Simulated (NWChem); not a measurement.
# GeH3F (fluorogermane): r2SCAN/6-31G

Aim: the vertical ionisation energy of GeH3F (fluorogermane) at r2SCAN/6-31G, from 2 runs. 

The calculation is run with NWChem 7.3.0.

1 further run of the same task is left out (it didn't finish).

**What is known from experiment.**

Vibrational spectroscopy of the gas gives all six fundamentals of this C₃ᵥ molecule, here as compiled values. The Ge–H stretches lie at 2120.6 cm⁻¹ (ν₁, a₁) and 2131.8 cm⁻¹ (ν₄, e) [1]. The GeH₃ deformations follow at 859.0 cm⁻¹ (ν₂, a₁) and 874.2 cm⁻¹ (ν₅, e), the Ge–F stretch at 689.1 cm⁻¹ (ν₃, a₁) and the GeH₃ rock at 642.5 cm⁻¹ (ν₆, e) [1]. These are observed fundamentals, so they include anharmonicity. It matters most for the Ge–H stretches, where harmonic wavenumbers lie higher by very roughly 70 cm⁻¹.

Microwave and infrared spectroscopy together give a Ge–F bond length of 1.732 Å in the gas, also a compiled value [2]. Zero-point motion generally makes a bond length derived from rotational constants slightly longer than the equilibrium one, here by perhaps a few thousandths of an ångström.

Photoelectron spectroscopy of the gas gives a compiled vertical ionisation energy of 12.3 eV for the 2e orbital [3]. The label counts valence orbitals only, since an all-electron numbering would also include e orbitals of the germanium core. The matching calculated quantity is the energy difference between cation and neutral molecule, both at the neutral geometry; an adiabatic value would also include the relaxation of the cation.

Sources

[1] a printed reference work, on vibrational frequencies of small polyatomic molecules
[2] a printed reference work, on gas-phase molecular structures, bond lengths and angles
[3] a printed reference work, on photoelectron ionization energies of small inorganic molecules

The runs below aren't set against these values.

## (1) The molecule

GeH3F has 5 atoms, charge 0, and is taken as a singlet. As SMILES, `[F][GeH3]`. The shape is that of a PBE0-D4/def2-TZVP optimisation.

Bond lengths: F1–Ge2 1.742 Å, Ge2–H3 1.533 Å, Ge2–H4 1.533 Å, Ge2–H5 1.533 Å. Angles: F1–Ge2–H3 106.2°, F1–Ge2–H4 106.2°, F1–Ge2–H5 106.3°, H3–Ge2–H4 112.5°, H3–Ge2–H5 112.5°, H4–Ge2–H5 112.5°.

## (2) A single-point energy at r2SCAN/6-31G

File mol.nw:

```
start mol
title "FGeH3 energy"
memory total 2200 mb
charge 0

geometry units angstroms noautosym nocenter noautoz
   F       -1.046500       0.474300       1.162200
   Ge       0.068200      -0.041600      -0.072800
   H        1.331000      -0.512000       0.658600
   H       -0.627800      -1.178000      -0.831200
   H        0.325100       1.183600      -0.958100
end

basis spherical bse
   * library 6-31G
end

dft
   xc r2scan
   mult 1
   grid fine
   convergence energy 1e-08
   iterations 100
   mulliken
   noprint "final vectors analysis"
end

task dft
```

Launch:

```sh
$ nwchem mol.nw > mol.out
```

Log:

```text
Northwest Computational Chemistry Package (NWChem) 7.3.0
             --------------------------------------------------------

           Job information
           ---------------

    nwchem branch   = 7.3.0
    use scalapack   = T
    input           = mol.nw
    prefix          = mol.
    data base       = ./mol.db
    status          = startup
    nproc           =        1

           Memory information
           ------------------

    heap     =     72089598 doubles =      550.0 Mbytes
    stack    =     72089595 doubles =      550.0 Mbytes
    global   =    144179200 doubles =     1100.0 Mbytes (distinct from heap & stack)
    total    =    288358393 doubles =     2200.0 Mbytes
    verify   = yes
    hardfail = no

           Directory information
           ---------------------

  0 permanent = .
  0 scratch   = .

                                NWChem Input Module
                                -------------------

                                   FGeH3 energy
                                   ------------

 Scaling coordinates for geometry "geometry" by  1.889725989
 (inverse scale =  0.529177249)

                             Geometry "geometry" -> ""
                             -------------------------

 Output coordinates in angstroms (scale by  1.889725989 to convert to a.u.)

  No.       Tag          Charge          X              Y              Z
 ---- ---------------- ---------- -------------- -------------- --------------
    1 F                    9.0000    -1.04650000     0.47430000     1.16220000
    2 Ge                  32.0000     0.06820000    -0.04160000    -0.07280000
    3 H                    1.0000     1.33100000    -0.51200000     0.65860000
    4 H                    1.0000    -0.62780000    -1.17800000    -0.83120000
    5 H                    1.0000     0.32510000     1.18360000    -0.95810000

      Atomic Mass
      -----------

      F                 18.998400
      Ge                73.921900
      H                  1.007825

 Effective nuclear repulsion energy (a.u.)     126.6990391133

            Nuclear Dipole moment (a.u.)
            ----------------------------
        X                 Y               Z
 ---------------- ---------------- ----------------
   -11.7310409919     4.5941128508    13.2271370571

            XYZ format geometry
            -------------------
     5
 geometry
 F                    -1.04650000     0.47430000     1.16220000
 Ge                    0.06820000    -0.04160000    -0.07280000
 H                     1.33100000    -0.51200000     0.65860000
 H                    -0.62780000    -1.17800000    -0.83120000
 H                     0.32510000     1.18360000    -0.95810000

 ==============================================================================
                                internuclear distances
 ------------------------------------------------------------------------------
       center one      |      center two      | atomic units |  angstroms
 ------------------------------------------------------------------------------
    2 Ge               |   1 F                |     3.29156  |     1.74182
    3 H                |   2 Ge               |     2.89744  |     1.53326
    4 H                |   2 Ge               |     2.89751  |     1.53329
    5 H                |   2 Ge               |     2.89743  |     1.53325
 ------------------------------------------------------------------------------
                         number of included internuclear distances:          4
 ==============================================================================

 ==============================================================================
                                 internuclear angles
 ------------------------------------------------------------------------------
        center 1       |       center 2       |       center 3       |  degrees
 ------------------------------------------------------------------------------
    1 F                |   2 Ge               |   3 H                |   106.24
    1 F                |   2 Ge               |   4 H                |   106.24
    1 F                |   2 Ge               |   5 H                |   106.26
    3 H                |   2 Ge               |   4 H                |   112.48
    3 H                |   2 Ge               |   5 H                |   112.49
    4 H                |   2 Ge               |   5 H                |   112.50
 ------------------------------------------------------------------------------
                            number of included internuclear angles:          6
 ==============================================================================

 Summary of "ao basis" -> "" (spherical)
 ------------------------------------------------------------------------------
       Tag                 Description            Shells   Functions and Types
 ---------------- ------------------------------  ------  ---------------------
 *                           6-31G                    on all atoms

                                 NWChem DFT Module
                                 -----------------

                                   FGeH3 energy

                      Basis "ao basis" -> "ao basis" (spherical)
                      -----
  [basis functions not shown]

 Summary of "ao basis" -> "ao basis" (spherical)
 ------------------------------------------------------------------------------
       Tag                 Description            Shells   Functions and Types
 ---------------- ------------------------------  ------  ---------------------
 F                           6-31G                   5        9   3s2p
 Ge                          6-31G                  11       27   5s4p2d
 H                           6-31G                   2        2   2s

 Summary of "ao basis" -> "ao basis" (spherical)
 ------------------------------------------------------------------------------
       Tag                 Description            Shells   Functions and Types
 ---------------- ------------------------------  ------  ---------------------
 F                           6-31G                   5        9   3s2p
 Ge                          6-31G                  11       27   5s4p2d
 H                           6-31G                   2        2   2s

  Caching 1-el integrals
  itol2e modified to match energy
  convergence criterion.
  tol_rho modified to match energy
  convergence criterion.

            General Information
            -------------------
          SCF calculation type: DFT
          Wavefunction type:  closed shell.
          No. of atoms     :     5
          No. of electrons :    44
           Alpha electrons :    22
            Beta electrons :    22
          Charge           :     0
          Spin multiplicity:     1
          Use of symmetry is: off; symmetry adaption is: off
          Maximum number of iterations: 100
          AO basis - number of functions:    42
                     number of shells:    22
          Convergence on energy requested:  1.00D-08
          Convergence on density requested:  1.00D-05
          Convergence on gradient requested:  5.00D-04

              XC Information
              --------------
                      r^2SCAN Method XC Functional
               r^2SCAN metaGGA Exchange Functional  1.000
                     r^2SCAN Correlation Potential  1.000

             Grid Information
             ----------------
          Grid used for XC integration:  fine
          Radial quadrature: Mura-Knowles
          Angular quadrature: Lebedev.
          Tag              B.-S. Rad. Rad. Pts. Rad. Cut. Ang. Pts.
          ---              ---------- --------- --------- ---------
          F                   0.50       70           8.0       590
          Ge                  1.25      140           7.0       974
          H                   0.35       60           8.0       590
          Grid pruning is: on
          Number of quadrature shells:   390
          Spatial weights used:  Erf1

          Convergence Information
          -----------------------
          Convergence aids based upon iterative change in
          total energy or number of iterations.
          Levelshifting, if invoked, occurs when the
          HOMO/LUMO gap drops below (HL_TOL):  1.00D-02
          DIIS, if invoked, will attempt to extrapolate
          using up to (NFOCK): 10 stored Fock matrices.

                    Damping( 0%)  Levelshifting(0.5)       DIIS
                  --------------- ------------------- ---------------
          dE  on:    start            ASAP                start
          dE off:    2 iters        100 iters           100 iters

      Screening Tolerance Information
      -------------------------------
          Density screening/tol_rho:  1.00D-11
          AO Gaussian exp screening on grid/accAOfunc:  18
          CD Gaussian exp screening on grid/accCDfunc:  20
          XC Gaussian exp screening on grid/accXCfunc:  20
          Schwarz screening/accCoul:  1.00D-09

      Superposition of Atomic Density Guess
      -------------------------------------

 Sum of atomic energies:       -2175.84340945

      Non-variational initial energy
      ------------------------------

 Total energy =   -2176.074677
 1-e energy   =   -3288.387492
 2-e energy   =     985.613776
 HOMO         =      -0.403777
 LUMO         =       0.031180

   Time after variat. SCF:      0.3

     ---------------------------------------------
      Total Density - Mulliken Population Analysis
     ---------------------------------------------

    Atom       Charge   Shell Charges
 -----------   ------   -------------------------------------------------------
    1 F    9     9.72   2.00  0.95  3.50  1.01  2.26
    2 Ge  32    30.98   2.00  2.00  6.00  2.00  5.99  1.12  1.50  0.16  0.22  6.90  3.09
    3 H    1     1.10   0.46  0.63
    4 H    1     1.10   0.46  0.63
    5 H    1     1.10   0.46  0.63
   Time prior to 1st pass:      0.3

 Grid_pts file          = ./mol.gridpts.0
 Record size in doubles =  12289        No. of grid_pts per rec  =   3070
 Max. records in memory =    138        Max. recs in file   = *********

           Memory utilization after 1st SCF pass:
           Heap Space remaining (MW):       36.84            36835774
          Stack Space remaining (MW):       72.09            72089212

   convergence    iter        energy       DeltaE   RMS-Dens  Diis-err    time
 ---------------- ----- ----------------- --------- --------- ---------  ------
 d= 0,ls=0.0,diis     1  -2178.1521356978 -2.30D+03  4.25D-02  4.68D-01     0.9
 d= 0,ls=0.0,diis     2  -2177.9825122428  1.70D-01  2.61D-02  2.48D+00     1.5
 d= 0,ls=0.0,diis     3  -2178.2155523676 -2.33D-01  3.01D-03  3.42D-03     2.0
 d= 0,ls=0.0,diis     4  -2178.2161033239 -5.51D-04  9.47D-04  8.51D-04     2.6
 d= 0,ls=0.0,diis     5  -2178.2162473790 -1.44D-04  8.80D-05  1.30D-04     3.2
  Resetting Diis
 d= 0,ls=0.0,diis     6  -2178.2162531668 -5.79D-06  2.51D-05  6.72D-07     3.7
 d= 0,ls=0.0,diis     7  -2178.2162532622 -9.54D-08  1.21D-05  5.95D-08     4.3
 d= 0,ls=0.0,diis     8  -2178.2162532473  1.49D-08  6.75D-06  2.45D-07     4.9
 d= 0,ls=0.0,diis     9  -2178.2162532695 -2.22D-08  8.05D-07  6.69D-10     5.5
 d= 0,ls=0.0,diis    10  -2178.2162532696 -1.29D-10  9.99D-08  5.94D-11     6.0

         Total DFT energy =    -2178.216253269624
      One electron energy =    -3288.511467236022
           Coulomb energy =     1074.261115919041
    Exchange-Corr. energy =      -90.664941065926
 Nuclear repulsion energy =      126.699039113282

 Numeric. integr. density =       44.000001551746

     Total iterative time =      5.7s

     ---------------------------------------------
      Total Density - Mulliken Population Analysis
     ---------------------------------------------

    Atom       Charge   Shell Charges
 -----------   ------   -------------------------------------------------------
    1 F    9     9.47   2.00  0.93  3.28  1.06  2.20
    2 Ge  32    31.30   2.00  2.00  6.00  2.00  5.99  1.25  1.97  0.05  0.06  6.89  3.09
    3 H    1     1.08   0.50  0.58
    4 H    1     1.08   0.50  0.58
    5 H    1     1.08   0.50  0.58

     -------------------------------------------
      Total Density - Lowdin Population Analysis
     -------------------------------------------

    Atom       Charge   Shell Charges
 -----------   ------   -------------------------------------------------------
    1 F    9     9.44   1.99  0.95  3.18  0.93  2.39
    2 Ge  32    31.37   2.00  2.00  5.99  1.98  5.90  0.86  1.77  0.33  0.57  6.71  3.28
    3 H    1     1.06   0.50  0.56
    4 H    1     1.06   0.50  0.56
    5 H    1     1.06   0.50  0.56

 center of mass
 --------------
 x =  -0.27188620 y =   0.10686020 z =   0.30645049

 moments of inertia (a.u.)
 ------------------
         116.981511178827          30.042493629871          71.920081638017
          30.042493629871         167.989250499870         -33.284663362876
          71.920081638017         -33.284663362876         102.214141971512

     Multipole analysis of the density
     ---------------------------------

     L   x y z        total         alpha         beta         nuclear
     -   - - -        -----         -----         ----         -------
     0   0 0 0     -0.000000    -22.000000    -22.000000     44.000000

     1   1 0 0      0.650442      6.190742      6.190742    -11.731041
     1   0 1 0     -0.300856     -2.447484     -2.447484      4.594113
     1   0 0 1     -0.720766     -6.973951     -6.973951     13.227137

     2   2 0 0    -18.885960    -31.363394    -31.363394     43.840827
     2   1 1 0      0.598786      7.647068      7.647068    -14.695350
     2   1 0 1      1.466368     18.620848     18.620848    -35.775329
     2   0 2 0    -17.836668    -18.079470    -18.079470     18.322271
     2   0 1 1     -0.665064     -8.485160     -8.485160     16.305257
     2   0 0 2    -19.193831    -35.252473    -35.252473     51.311114

 Task  times  cpu:        6.0s     wall:        6.0s
 Total times  cpu:        6.1s     wall:        6.1s
```

Run time: 6.6 s. Hardware: 1 thread of Intel Xeon Platinum 8559C (Emerald Rapids), shared host; peak memory 0.11 GiB.

(Part 1 of 2 ends here.)
